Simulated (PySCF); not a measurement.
# GeH4 (germane) at 6 levels

Wanted: a comparison of 6 runs (HF/3-21G, HF/def2-SVPD, B3LYP/6-31G*, B2PLYP/pcseg-1, PBE0/def2-SVP) of GeH4 (germane). 

Program for the calculation: PySCF 2.14.0.

**Experimental background.**

All the values below are taken from reference works and serve as general checks on a calculation rather than fine tests.

The Ge-H bond length of the tetrahedral molecule is given as 1.5251 Å, from infrared and Raman spectroscopy [2], and as 1.527 Å [1]. The two differ by about 0.002 Å, so either can serve as the reference for a computed geometry.

The fundamentals from vibrational spectroscopy are ν1 (a1) at 2106 cm⁻¹, ν2 (e) at 930.9 cm⁻¹, ν3 (t2) at 2113.6 cm⁻¹ and ν4 (t2) at 819.3 cm⁻¹ [3]. The antisymmetric stretch is also listed at 2114 cm⁻¹ [1]. In these older values the two stretches lie about 8 cm⁻¹ apart; later high-resolution work puts them closer still, within roughly 1 cm⁻¹, so their order is a poor test of a harmonic calculation. Against a static calculation, zero-point motion lengthens the bond by roughly 0.01 Å, and anharmonicity lowers the stretching fundamentals by roughly 80 cm⁻¹ from their harmonic values.

Soft X-ray absorption shows Ge 3p excitation lines at 124.7 and 129.7 eV [4]. These compare with energies of core-excited states, not with ground-state orbital energies.

The ⁷³Ge NMR shift is −283.7 ppm relative to Me4Ge [5], probably measured in the liquid or in solution rather than in the gas, so it is only a rough guide for the free molecule; a computed counterpart needs the shielding of both molecules at the same level of theory.

Two energies call for caution. The proton affinity, for formation of GeH5⁺, is 166.2 kcal/mol from work of 1980 [6]; it is tied to the scale of its time, and the later scale is higher. The first ionisation potential is listed as 11.33 eV [6], an old onset value well above the adiabatic threshold of about 10.5 eV from later photoionisation work, and it is not a sound reference for an adiabatic calculation.

Sources

[1] a printed reference work, on XH stretching frequencies of simple hydrides
[2] a printed reference work, on gas-phase molecular structures, bond lengths and angles
[3] a printed reference work, on vibrational frequencies of small polyatomic molecules
[4] a printed reference work, on synchrotron absorption and photoionization spectroscopy of molecules
[5] a printed reference work, on NMR chemical shifts of germanium, tin and lead
[6] a printed reference work, on gas-phase ion energetics and ionization potentials

The runs below aren't set against these values.

## (1) The system as given

GeH4 has 5 atoms, charge 0, and is taken as a singlet. SMILES: `[GeH4]`. Geometry: relaxed at PBE0-D4/def2-TZVP.

Bond lengths: Ge1–H2 1.534 Å, Ge1–H3 1.534 Å, Ge1–H4 1.534 Å, Ge1–H5 1.534 Å. Angles: H2–Ge1–H3 109.5°, H2–Ge1–H4 109.5°, H2–Ge1–H5 109.5°, H3–Ge1–H4 109.5°, H3–Ge1–H5 109.5°, H4–Ge1–H5 109.5°.

## (2) Energy and forces at HF/3-21G (run 1)

job.py

```python
import pyscf.grad
from pyscf import gto, scf

mol = gto.M(
    atom=[
    ('Ge', (0.000100, 0.000100, -0.000000)),
    ('H', (1.148100, -0.756300, 0.680600)),
    ('H', (-1.238800, -0.030000, 0.904200)),
    ('H', (-0.329200, -0.669100, -1.340600)),
    ('H', (0.419800, 1.455400, -0.244100)),
],
    spin=0,
    max_memory=1860,
    basis='3-21g',
    charge=0,
    verbose=3,
)

mf = scf.RHF(mol)
mf.conv_tol = 1e-10
mf.kernel()
if not mf.converged:
    mf = mf.newton().run(mf.mo_coeff, mf.mo_occ)

e_final = mf.e_tot
print(f'total energy: {e_final:.8f} hartree')
grad = mf.Gradients().kernel()
mf.analyze()
```

Launch:

```sh
$ OMP_NUM_THREADS=1 python job.py
```

What it wrote:

```text
converged SCF energy = -2067.61952589263
total energy: -2067.61952589 hartree
--------------- RHF gradients ---------------
         x                y                z
0 Ge     0.0000249503    -0.0000028283     0.0000112123
1 H    -0.0006529262     0.0004086606    -0.0003770799
2 H     0.0006876690     0.0000077118    -0.0005037590
3 H     0.0001721608     0.0003544411     0.0007383125
4 H    -0.0002318540    -0.0007679852     0.0001313140
----------------------------------------------
**** MO energy ****
MO #1   energy= -402.680663521661  occ= 2
MO #2   energy= -51.90962935878    occ= 2
MO #3   energy= -45.9208226196153  occ= 2
MO #4   energy= -45.9208225871874  occ= 2
MO #5   energy= -45.9208224475076  occ= 2
MO #6   energy= -7.13885732479261  occ= 2
MO #7   energy= -5.09286005353518  occ= 2
MO #8   energy= -5.09285976505576  occ= 2
MO #9   energy= -5.09285955287866  occ= 2
MO #10  energy= -1.54097928315911  occ= 2
MO #11  energy= -1.54097880633823  occ= 2
MO #12  energy= -1.54097746017769  occ= 2
MO #13  energy= -1.53920659746719  occ= 2
MO #14  energy= -1.5392063009367   occ= 2
MO #15  energy= -0.737593017007075 occ= 2
MO #16  energy= -0.470306334624174 occ= 2
MO #17  energy= -0.470276911199965 occ= 2
MO #18  energy= -0.470263701298875 occ= 2
MO #19  energy= 0.18128444712171   occ= 0
MO #20  energy= 0.181296718504542  occ= 0
MO #21  energy= 0.181332281620291  occ= 0
MO #22  energy= 0.285317114277358  occ= 0
MO #23  energy= 0.396634623655894  occ= 0
MO #24  energy= 0.435123047179201  occ= 0
MO #25  energy= 0.435130144223097  occ= 0
MO #26  energy= 0.435132536573811  occ= 0
MO #27  energy= 1.34120898810252   occ= 0
MO #28  energy= 1.34919655931436   occ= 0
MO #29  energy= 1.34920730683022   occ= 0
MO #30  energy= 1.34921454204852   occ= 0
 ** Mulliken atomic charges  **
charge of    0Ge =      0.41703
charge of    1H =     -0.10426
charge of    2H =     -0.10427
charge of    3H =     -0.10426
charge of    4H =     -0.10424
Dipole moment(X, Y, Z, Debye):  0.00068,  0.00048, -0.00009
```

It took 3.6 s on 1 thread of Intel Xeon at 2.50GHz (Skylake/Cascade Lake), shared host; peak memory 0.12 GiB.

## (3) Energy and forces at HF/def2-SVPD (run 2)

job.py

```python
# [GeH4]
from pyscf import gto, scf

mol = gto.M(
    atom='''
Ge       0.000100       0.000100       0.000000
H        1.148100      -0.756300       0.680600
H       -1.238800      -0.030000       0.904200
H       -0.329200      -0.669100      -1.340600
H        0.419800       1.455400      -0.244100
''',
    verbose=4,
    max_memory=1860,
    basis='def2-svpd',
)

myscf = scf.RHF(mol)
myscf.conv_tol = 1e-10
myscf.kernel()
if not myscf.converged:
    myscf = myscf.newton().run(myscf.mo_coeff, myscf.mo_occ)

e_tot = myscf.e_tot
print('Final energy', e_tot)
grad = myscf.nuc_grad_method().kernel()
myscf.analyze()
```

Launch:

```sh
$ OMP_NUM_THREADS=1 python job.py
```

What it wrote:

```text
PySCF version 2.14.0

[... 74 lines left out ...]
DFT Exchange-Correlation Energy =      -78.898026407538055
[... 15 lines left out ...]
MO #14  energy= -1.62823572692959  occ= 2
[... 13 lines left out ...]
MO #28  energy= 0.240419211674158  occ= 0
[... 13 lines left out ...]
MO #42  energy= 0.70030792711891   occ= 0
[... 13 lines left out ...]
MO #56  energy= 1.8492946467586    occ= 0
[... 13 lines left out ...]
MO #70  energy= 3.10547078223029   occ= 0
[... 78 lines left out ...]
Dipole moment(X, Y, Z, Debye):  0.00056,  0.00039, -0.00007
```

It took 9.1 s on 1 thread of Intel Xeon at 2.50GHz (Skylake/Cascade Lake), shared host; peak memory 0.14 GiB.

Runs 3 to 5 aren't shown in full; the table further down has their settings and results.

## (4) Energy and gradient at PBE0/def2-SVP (run 6)

calc.py

```python
# [GeH4]
from pyscf import gto, dft

mol = gto.M(
    atom='''
Ge   0.000100   0.000100   0.000000
H    1.148100  -0.756300   0.680600
H   -1.238800  -0.030000   0.904200
H   -0.329200  -0.669100  -1.340600
H    0.419800   1.455400  -0.244100
''',
    charge=0,
    max_memory=1860,
    basis='def2-svp',
    verbose=4,
)

mf = dft.RKS(mol, xc='pbe0')
mf.grids.level = 5
mf.conv_tol = 1e-10
mf.kernel()
if not mf.converged:
    mf = mf.newton().run(mf.mo_coeff, mf.mo_occ)

e_tot = mf.e_tot
print(f'total energy: {e_tot:.8f} hartree')
grad = mf.nuc_grad_method().kernel()
mf.analyze()
```

Launch:

```sh
$ OMP_NUM_THREADS=1 python calc.py
```

What it wrote:

```text
PySCF version 2.14.0

[... 83 lines left out ...]
One-electron Energy =                -2987.184665263051556
[... 12 lines left out ...]
MO #8   energy= -4.4370302612523   occ= 2
[... 10 lines left out ...]
MO #19  energy= 0.0576344146751055 occ= 0
[... 10 lines left out ...]
MO #30  energy= 0.485306159870616  occ= 0
[... 10 lines left out ...]
MO #41  energy= 1.6312217728259    occ= 0
[... 10 lines left out ...]
MO #52  energy= 2.72409648866802   occ= 0
[... 60 lines left out ...]
Dipole moment(X, Y, Z, Debye):  0.00045,  0.00031, -0.00005
```

It took 17 s on 1 thread of Intel Xeon at 2.50GHz (Skylake/Cascade Lake), shared host; peak memory 0.53 GiB.

## (5) All runs side by side

| run | level | integration grid | Cartesian functions | energy (Eh) | dipole moment (D) | HOMO energy (eV) | LUMO energy (eV) | wall time |
| --- | --- | --- | --- | --- | --- | --- | --- | --- |
| 1 | HF/3-21G | – | no | -2067.619526 | 0.00 | -12.80 | 4.93 | 3.6 s |
| 2 | HF/def2-SVPD | – | no | -2077.414878 | 0.00 | -12.85 | 1.96 | 9.1 s |
| 3 | B3LYP/6-31G* (spherical functions) | 5 | no | -2079.148157 | 0.00 | -9.38 | 1.57 | 19 s |
| 4 | B3LYP/6-31G* (Cartesian functions) | 5 | yes | -2079.153220 | 0.00 | -9.38 | 1.42 | 16 s |
| 5 | B2PLYP/pcseg-1 | 5 | no | -2078.710655 | 0.00 | -10.90 | 2.46 | 12 s |
| 6 | PBE0/def2-SVP | 5 | no | -2078.855478 | 0.00 | -9.63 | 1.57 | 17 s |

## (6) Summary of results

| quantity | value |
| --- | --- |
| run 6: total energy | -2078.85548 Eh |
| run 6: dipole moment | 0.00 D |
| run 6: HOMO energy | -9.63 eV |
| run 6: LUMO energy | 1.57 eV |
| run 6: HOMO–LUMO gap | 11.20 eV |
| run 6: largest force on an atom | 0.053 eV/Å |

**Reading.** The HOMO–LUMO gap runs from 10.80 eV (B3LYP/6-31G*) to 17.73 eV (HF/3-21G). The two ends differ in method and basis. Totals of different functionals can't be ranked against each other. All runs together took 77 s, the longest 19 s.
